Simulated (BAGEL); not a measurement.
# CF4 (tetrafluoromethane): a chain of runs

We compute a single-point energy (HF/cc-pVDZ), then the energy (NEVPT2(2,2)/cc-pVDZ), then a single-point energy (CASPT2(2,2)/cc-pVDZ) of CF4 (tetrafluoromethane). 

The calculation is run with BAGEL 1.2.2.

**What is known from experiment.**

Reference works give the enthalpy of formation of the gas from the elements as −933.03 kJ/mol under standard conditions [1] and as −933.2 kJ/mol [2]; a compiled value for 0 K is −927.9 kJ/mol [3]. The last is the closest to a calculated reaction energy, but it still contains zero-point motion. That of the molecule amounts to roughly 45 kJ/mol and is offset only in part by that of the elements.

The mean static polarisability, from the dielectric constant, is compiled as 4.270 × 10⁻⁴⁰ C² m² J⁻¹ [5]. A compiled polarisability volume of 38.38 × 10⁻²⁵ cm³ [6] is the same quantity in other units, and the two agree. A dielectric measurement also takes in the vibrational polarisation, which is large for the strongly polar C–F bonds, so a purely electronic polarisability at fixed nuclei lies lower.

The compiled proton affinity is 529.3 kJ/mol [4]. X-ray photoelectron spectroscopy of the free molecule gave a C 1s binding energy of 301.8 ± 0.2 eV, a compiled value from work of 1970 [7].

Two values are less secure. The compiled F 1s binding energy, 695.0 ± 0.2 eV by the same technique [7], is an old one and lies somewhat below later determinations. The first ionisation energy is compiled as 16.0 eV [8], but CF₄⁺ dissociates promptly to CF₃⁺ and F, so this figure is unsuitable for comparison with an adiabatic energy.

Sources

[1] a printed reference work, on standard thermodynamic data of inorganic and organic substances
[2] a printed reference work, on thermochemical and physical properties of inorganic compounds
[3] a printed reference work, on standard thermodynamic properties of substances
[4] a printed reference work, on gas-phase proton affinities of small molecules
[5] a printed reference work, on molecular polarisabilities and hyperpolarisabilities of small molecules
[6] a printed reference work, on physical properties of adsorbate gases and vapors
[7] a printed reference work, on core-level binding energies of small gas molecules
[8] a printed reference work, on ionization and energy loss in detector gases

The runs below aren't set against these values.

### Step 1. The molecule

CF4 has 5 atoms, charge 0, and is taken as a singlet. SMILES: `FC(F)(F)F`. The C2–F5 distance was set to 2.109 Å, away from the relaxed value. At this shape a bond of the SMILES string is far longer than usual.

Bond lengths: F1–C2 1.318 Å, C2–F3 1.318 Å, C2–F4 1.318 Å. Angles: F1–C2–F3 109.5°, F1–C2–F4 109.5°, F3–C2–F4 109.5°. A long bond or contact: C2–F5 2.109 Å.

### Step 2. The energy at HF/cc-pVDZ (density fitting with svp-jkfit) (run 1)

job.json reads:

```json
{ "bagel": [

{
  "title": "molecule",
  "basis": "cc-pvdz.json",
  "df_basis": "svp-jkfit",
  "angstrom": false,
  "geometry": [
    { "atom": "F", "xyz": [ -1.81802236, -1.33280683,  2.40095184 ] },
    { "atom": "C", "xyz": [ -0.19266892, -1.40839587,  0.51538312 ] },
    { "atom": "F", "xyz": [  1.97579181, -2.32793661,  1.32494179 ] },
    { "atom": "F", "xyz": [ -1.08839910, -2.86594163, -1.29478554 ] },
    { "atom": "F", "xyz": [  0.37152016,  2.27334053, -0.90083244 ] }
  ]
},
{
  "title": "hf"
},
{
  "title": "print",
  "file": "orbitals.molden",
  "orbitals": true
}

]}
```

The basis set cc-pVDZ is read from a file made from the Basis Set Exchange's data (not shown).

Launch:

```sh
$ BAGEL_NUM_THREADS=1 BAGEL job.json > job.out
```

The program printed:

```text
* using 1 threads per process

  ===============================================================
  ===============================================================

  *** Geometry ***

  { "atom" : "F", "xyz" : [     -1.818022,     -1.332807,      2.400952 ] },
  { "atom" : "C", "xyz" : [     -0.192669,     -1.408396,      0.515383 ] },
  { "atom" : "F", "xyz" : [      1.975792,     -2.327937,      1.324942 ] },
  { "atom" : "F", "xyz" : [     -1.088399,     -2.865942,     -1.294786 ] },
  { "atom" : "F", "xyz" : [      0.371520,      2.273341,     -0.900832 ] },

  Number of auxiliary basis functions:      383

  Since a DF basis is specified, we compute 2- and 3-index integrals:
    o Being stored without compression. Storage requirement is 0.015 GB

  Number of basis functions:       70
  Number of electrons      :       42

    * METHOD: MOLECULE                             0.12

  *** RHF ***

  === Nuclear Repulsion ===
   183.7026242806

      * DIIS with orbital gradients will be used.

  === RHF iteration (cc-pvdz.json) ===
      0       -435.03440275          0.02788389           0.03
      1       -435.05004397          0.02947481           0.03
      2       -435.47493240          0.00299964           0.03
      3       -435.48097420          0.00102530           0.03
      4       -435.48213696          0.00031118           0.03
      5       -435.48226013          0.00009139           0.03
      6       -435.48227319          0.00003450           0.03
      7       -435.48227548          0.00001318           0.03
      8       -435.48227570          0.00000605           0.03
      9       -435.48227572          0.00000179           0.03
     10       -435.48227572          0.00000081           0.03
     11       -435.48227572          0.00000017           0.03
     12       -435.48227572          0.00000007           0.03
     13       -435.48227572          0.00000002           0.03
     14       -435.48227572          0.00000001           0.03
    * SCF iteration converged.

    * Permanent dipole moment:
           (    0.185907,     1.212992,    -0.466739) a.u.

    * METHOD: HF                                   0.56

    * METHOD: PRINT                                0.01

  ===============================================================
```

It took 0.83 s on 1 thread of Arm Neoverse V1, shared host; peak memory 0.14 GiB.

### Step 3. The energy at NEVPT2(2,2)/cc-pVDZ (density fitting with svp-jkfit) (run 2)

input.json reads:

```json
{ "bagel": [

{
  "title": "molecule",
  "basis": "cc-pvdz.json",
  "df_basis": "svp-jkfit",
  "geometry": [
    { "atom": "F", "xyz": [    -1.81802236,    -1.33280683,     2.40095184 ] },
    { "atom": "C", "xyz": [    -0.19266892,    -1.40839587,     0.51538312 ] },
    { "atom": "F", "xyz": [     1.97579181,    -2.32793661,     1.32494179 ] },
    { "atom": "F", "xyz": [    -1.08839910,    -2.86594163,    -1.29478554 ] },
    { "atom": "F", "xyz": [     0.37152016,     2.27334053,    -0.90083244 ] }
  ]
},

{ "title": "hf" },

{ "title": "nevpt2", "nstate": 1, "nact": 2, "nclosed": 20, "active": [21, 22], "maxiter": 200, "natocc": true, "ncore": 5 },

{ "title": "print", "file": "orbitals.molden", "orbitals": true }

]}
```

The basis set cc-pVDZ is read from a file made from the Basis Set Exchange's data (not shown).

Launch:

```sh
$ BAGEL_NUM_THREADS=1 BAGEL input.json > input.out
```

The program printed:

```text
* using 1 threads per process

  ===============================================================
  ===============================================================

  *** Geometry ***

  { "atom" : "F", "xyz" : [     -1.818022,     -1.332807,      2.400952 ] },
  { "atom" : "C", "xyz" : [     -0.192669,     -1.408396,      0.515383 ] },
  { "atom" : "F", "xyz" : [      1.975792,     -2.327937,      1.324942 ] },
  { "atom" : "F", "xyz" : [     -1.088399,     -2.865942,     -1.294786 ] },
  { "atom" : "F", "xyz" : [      0.371520,      2.273341,     -0.900832 ] },

  Number of auxiliary basis functions:      383

  Since a DF basis is specified, we compute 2- and 3-index integrals:
    o Being stored without compression. Storage requirement is 0.015 GB

[... 18 lines left out ...]
    * SCF iteration converged.
[... 1 line left out ...]
    * Permanent dipole moment:
[... 28 lines left out ...]
    * Second-order optimization converged. *

     guess   0:   closed 1.                   open ..

  === FCI iteration ===

      0  0      -435.46421463     1.27e-01      0.00
      1  0      -435.54706421     4.00e-02      0.00
      2  0 *    -435.56054142     6.06e-16      0.00

     * ci vector, state   0, <S^2> = 0.0000
       2.     0.9315785371
       .2    -0.3635401342

  === DF-NEVPT2 calculation ===

    * 3-index integral transformation done
    * assembly done

      NEVPT2 correlation energy:   -0.8297828519      0.14

          (+0)     -0.6996040093
          (+0)'    -0.0318691647
          (+1)     -0.0391718488
          (+1)'    -0.0000000000
          (+2)     -0.0010997672
          (-1)     -0.0561835078
          (-1)'     0.0000000000
          (-2)     -0.0018545542

      NEVPT2 total energy:       -436.3903242728

    * METHOD: NEVPT2                               2.82

    * METHOD: PRINT                                0.01

  ===============================================================
```

It took 3.9 s on 1 thread of Arm Neoverse V1, shared host; peak memory 0.14 GiB.

### Step 4. A single-point energy at CASPT2(2,2)/cc-pVDZ (density fitting with svp-jkfit) (run 3)

caspt2.json reads:

```json
{ "bagel": [

{
  "title": "molecule",
  "basis": "cc-pvdz.json",
  "df_basis": "svp-jkfit",
  "geometry": [
    { "atom": "F", "xyz": [ -1.81802236, -1.33280683,  2.40095184 ] },
    { "atom": "C", "xyz": [ -0.19266892, -1.40839587,  0.51538312 ] },
    { "atom": "F", "xyz": [  1.97579181, -2.32793661,  1.32494179 ] },
    { "atom": "F", "xyz": [ -1.08839910, -2.86594163, -1.29478554 ] },
    { "atom": "F", "xyz": [  0.37152016,  2.27334053, -0.90083244 ] }
  ]
},
{ "title": "hf" },
{ "title": "casscf", "nstate": 1, "nact": 2, "nclosed": 20, "active": [21, 22], "maxiter": 200, "natocc": "true" },
{ "title": "print", "file": "orbitals.molden", "orbitals": "true" },
{ "title": "smith", "method": "caspt2", "ms": "true", "xms": "true", "sssr": "true", "shift": 0.2, "shift_imag": "true", "ncore": 5 }

]}
```

The basis set cc-pVDZ is read from a file made from the Basis Set Exchange's data (not shown).

Launch:

```sh
$ BAGEL_NUM_THREADS=1 BAGEL caspt2.json > caspt2.out
```

The program printed:

```text
* using 1 threads per process

  ===============================================================
  ===============================================================

  *** Geometry ***

  { "atom" : "F", "xyz" : [     -1.818022,     -1.332807,      2.400952 ] },
  { "atom" : "C", "xyz" : [     -0.192669,     -1.408396,      0.515383 ] },
  { "atom" : "F", "xyz" : [      1.975792,     -2.327937,      1.324942 ] },
  { "atom" : "F", "xyz" : [     -1.088399,     -2.865942,     -1.294786 ] },
  { "atom" : "F", "xyz" : [      0.371520,      2.273341,     -0.900832 ] },

  Number of auxiliary basis functions:      383

  Since a DF basis is specified, we compute 2- and 3-index integrals:
    o Being stored without compression. Storage requirement is 0.015 GB

[... 18 lines left out ...]
    * SCF iteration converged.
[... 1 line left out ...]
    * Permanent dipole moment:
[... 27 lines left out ...]
    * Second-order optimization converged. *
[... 9 lines left out ...]
     * ci vector, state   0, <S^2> = 0.0000
[... 16 lines left out ...]
    * Zeroth order energy : state  0       -0.8877986087
[... 4 lines left out ...]
       #      aibj      arbs      arbi      airj      risj      airs      arst      rist         Etot      error   time
[... 2 lines left out ...]
       0  -0.69940  -0.00217  -0.05830  -0.04265  -0.00165  -0.03204  -0.00000  -0.00000   -0.8362020  0.0012284   0.08
       1  -0.69946  -0.00218  -0.05839  -0.04282  -0.00169  -0.03226  -0.00000  -0.00000   -0.8368021  0.0001215   0.07
       2  -0.69946  -0.00218  -0.05839  -0.04282  -0.00169  -0.03226  -0.00000  -0.00000   -0.8368092  0.0000156   0.07
       3  -0.69946  -0.00218  -0.05839  -0.04282  -0.00169  -0.03226  -0.00000  -0.00000   -0.8368093  0.0000025   0.07
       4  -0.69946  -0.00218  -0.05839  -0.04282  -0.00169  -0.03226  -0.00000  -0.00000   -0.8368093  0.0000003   0.07

      ------------------------------------------------------------------------------------------------------------------

    * CASPT2 energy : state  0     -436.3992644124
        w/o shift correction       -436.3973506872
        reference weight              0.8472172479

    * METHOD: SMITH                                0.54

  ===============================================================
```

Run time: 4.2 s. Hardware: 1 thread of Arm Neoverse V1, shared host; peak memory 0.17 GiB.

### Step 5. What came out

| quantity | value |
| --- | --- |
| run 1, HF/cc-pVDZ: total energy | -435.48228 Eh |
| run 1, HF/cc-pVDZ: dipole moment | 3.34 D |
| run 1, HF/cc-pVDZ: HOMO energy | -14.13 eV |
| run 1, HF/cc-pVDZ: LUMO energy | -0.16 eV |
| run 1, HF/cc-pVDZ: HOMO–LUMO gap | 13.97 eV |
| run 2, NEVPT2(2,2)/cc-pVDZ: total energy | -436.39032 Eh |
| run 3, CASPT2(2,2)/cc-pVDZ: total energy | -436.39926 Eh |
